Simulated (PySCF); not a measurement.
# OF2 (oxygen difluoride) at CCSD(T)/cc-pVTZ

Aim: the vertical ionisation energy of OF2 (oxygen difluoride) at CCSD(T)/cc-pVTZ, from 2 runs. The job is set up through a Python script.

Program for the calculation: PySCF 2.14.0.

1 further run of the same task is left out (set aside as unsound or not needed).

**What is known from experiment.**

Oxygen difluoride, F₂O: measured properties of the free molecule

Oxygen difluoride is a bent molecule of C₂ᵥ symmetry, in which two equal single bonds join the fluorine atoms to a central oxygen that keeps two lone pairs. All values here are for the gas and come from reference works.

Microwave spectroscopy gives an equilibrium O–F distance of 1.4053 Å and an equilibrium F–O–F angle of 103.07° [6]. Another compilation lists 1.42 Å [5], an older value that is too long by about 0.015 Å. The angle hardly changes between compilations: 103.1° for the effective r₀ structure [4] and 103.2° [5].

Because the two fluorine atoms lie close to the axis of least inertia, the molecule is a near-prolate asymmetric top. Its rotational constants in the ground vibrational level are A₀ = 1.961 cm⁻¹, B₀ = 0.363 cm⁻¹ and C₀ = 0.306 cm⁻¹ [4].

Although the bonds are polar, the total dipole moment is small, listed as 0.297 D [7] and 0.30 D [8]. A further entry of 0.2 D [5] is old and coarse, and is too low.

The bonds are weak, and the molecule lies slightly above its elements in enthalpy. The formation enthalpy of the ideal gas at 0 K is 6.40 ± 0.38 kcal/mol [3]. The standard enthalpy of formation is given as 24.7 kJ/mol [1], or about 5.9 kcal/mol; an older compiled value at 298.15 K is 5.5 kcal/mol [2], which is somewhat low. The step from 6.40 to 5.9 kcal/mol is about what the heat contents of the molecule and its elements require between 0 K and room temperature. Zero-point energy matters here: it raises the 0 K formation enthalpy by roughly 0.7 kcal/mol over the static reaction energy, which is more than the quoted uncertainty.

Sources

[1] a printed reference work, on thermochemical data of elements and inorganic compounds
[2] a printed reference work, on heats and free energies of formation, inorganic compounds
[3] a printed reference work, on enthalpies of formation of small gas molecules
[4] a printed reference work, on rotational constants and geometry of small molecules
[5] a printed reference work, on dipole moments and bond data of small molecules
[6] a printed reference work, on gas-phase molecular structures of inorganic molecules
[7] a printed reference work, on dielectric and surface properties of inorganic substances
[8] a printed reference work, on bond lengths and dipole moments of small molecules

This is context; the session makes no direct comparison.

## 1. The structure to begin with

OF2 has 3 atoms, charge 0, and is taken as a singlet. SMILES: `FOF`. The coordinates come from a GFN2-xTB relaxation.

Bond lengths: F1–O2 1.366 Å, O2–F3 1.366 Å. Angles: F1–O2–F3 106.0°.

## 2. The energy at CCSD(T)/cc-pVTZ

The input, geometry.xyz:

```xyz
3
F2O
F      0.956190    -0.330530     0.490900
O      0.000730     0.544900     0.060070
F     -0.956920    -0.214370    -0.550970
```

The input, job.py:

```python
from pyscf import gto, scf, cc

mol = gto.M(
    atom='geometry.xyz',
    max_memory=1860,
    verbose=3,
    basis='cc-pvtz',
)

myscf = scf.RHF(mol)
myscf.conv_tol = 1e-10
myscf.kernel()
if not myscf.converged:
    myscf = myscf.newton().run(myscf.mo_coeff, myscf.mo_occ)

mycc = cc.CCSD(myscf, frozen=3)
mycc.kernel()
e_t = mycc.ccsd_t()
e_tot = mycc.e_tot + e_t
print('E = %.10f Eh' % e_tot)
```

On the command line:

```
$ OMP_NUM_THREADS=1 python job.py
```

Output:

```text
converged SCF energy = -273.563617593545
E(CCSD) = -274.3186468077289  E_corr = -0.7550292141841106
CCSD(T) correction = -0.0279986241229162
E = -274.3466454319 Eh
```

Wall time 32 s (1 thread of Arm Neoverse V2, shared host); peak memory 0.48 GiB.

## 3. The doublet cation, same level

The input, run.py:

```python
from pyscf import gto, cc

system = gto.Mole()
system.atom = [
    ('F', (0.956190, -0.330530, 0.490900)),
    ('O', (0.000730, 0.544900, 0.060070)),
    ('F', (-0.956920, -0.214370, -0.550970)),
]
system.charge = 1
system.max_memory = 1860
system.verbose = 3
system.basis = 'cc-pvtz'
system.spin = 1
system.build()

calc0 = system.UHF()
calc0.conv_tol = 1e-10
calc0.kernel()
if not calc0.converged:
    calc0 = calc0.newton().run(calc0.mo_coeff, calc0.mo_occ)

mycc = cc.CCSD(calc0, frozen=3)
mycc.kernel()
e_t = mycc.ccsd_t()
e_tot = mycc.e_tot + e_t
print(f'total energy: {e_tot:.8f} hartree')
```

On the command line:

```
$ OMP_NUM_THREADS=1 python run.py
```

Output:

```text
converged SCF energy = -273.104171532709  <S^2> = 1.0074249  2S+1 = 2.2426992
E(UCCSD) = -273.8392153769132  E_corr = -0.7350438442041266
UCCSD(T) correction = -0.0334433055340843
total energy: -273.87265868 hartree
```

It took 3 min on 1 thread of Arm Neoverse V2, shared host; peak memory 2.5 GiB.

## 4. What came out

Level: CCSD(T)/cc-pVTZ, 3 core orbitals frozen.

| quantity | value |
| --- | --- |
| singlet OF2: total energy | -274.34665 Eh |
| singlet OF2: dipole moment (Hartree–Fock density) | 0.32 D |
| singlet OF2: HOMO energy (Hartree–Fock orbitals) | -15.40 eV |
| singlet OF2: LUMO energy (Hartree–Fock orbitals) | 4.42 eV |
| singlet OF2: HOMO–LUMO gap (Hartree–Fock orbitals) | 19.82 eV |
| singlet OF2: correlation energy (3 core orbitals frozen) | -783.0 mEh |
| singlet OF2: (T) correction | -28.00 mEh |
| singlet OF2: T1 diagnostic | 0.014 |
| doublet cation: total energy | -273.87266 Eh |
| doublet cation: HOMO energy (Hartree–Fock orbitals) (highest over α and β) | -28.40 eV |
| doublet cation: LUMO energy (Hartree–Fock orbitals) (lowest over α and β) | -9.35 eV |
| doublet cation: correlation energy (3 core orbitals frozen) | -768.5 mEh |
| doublet cation: (T) correction | -33.44 mEh |
| doublet cation: ⟨S²⟩ of the reference determinant | 1.007 |
| doublet cation: T1 diagnostic | 0.062 |
| vertical ionisation energy (to the doublet cation) | 12.898 eV |

What this shows: The vertical ionisation energy comes to 12.90 eV (1244 kJ/mol). The triples (singlet OF2) make up 3.6 % of the correlation energy. ⟨S²⟩ (doublet cation) is 1.01 where a pure doublet has 0.75: the reference is spin-contaminated. The T1 diagnostic (doublet cation) of 0.062 is above the customary mark for such species, so a single reference may not serve. The triples (doublet cation) make up 4.4 % of the correlation energy.
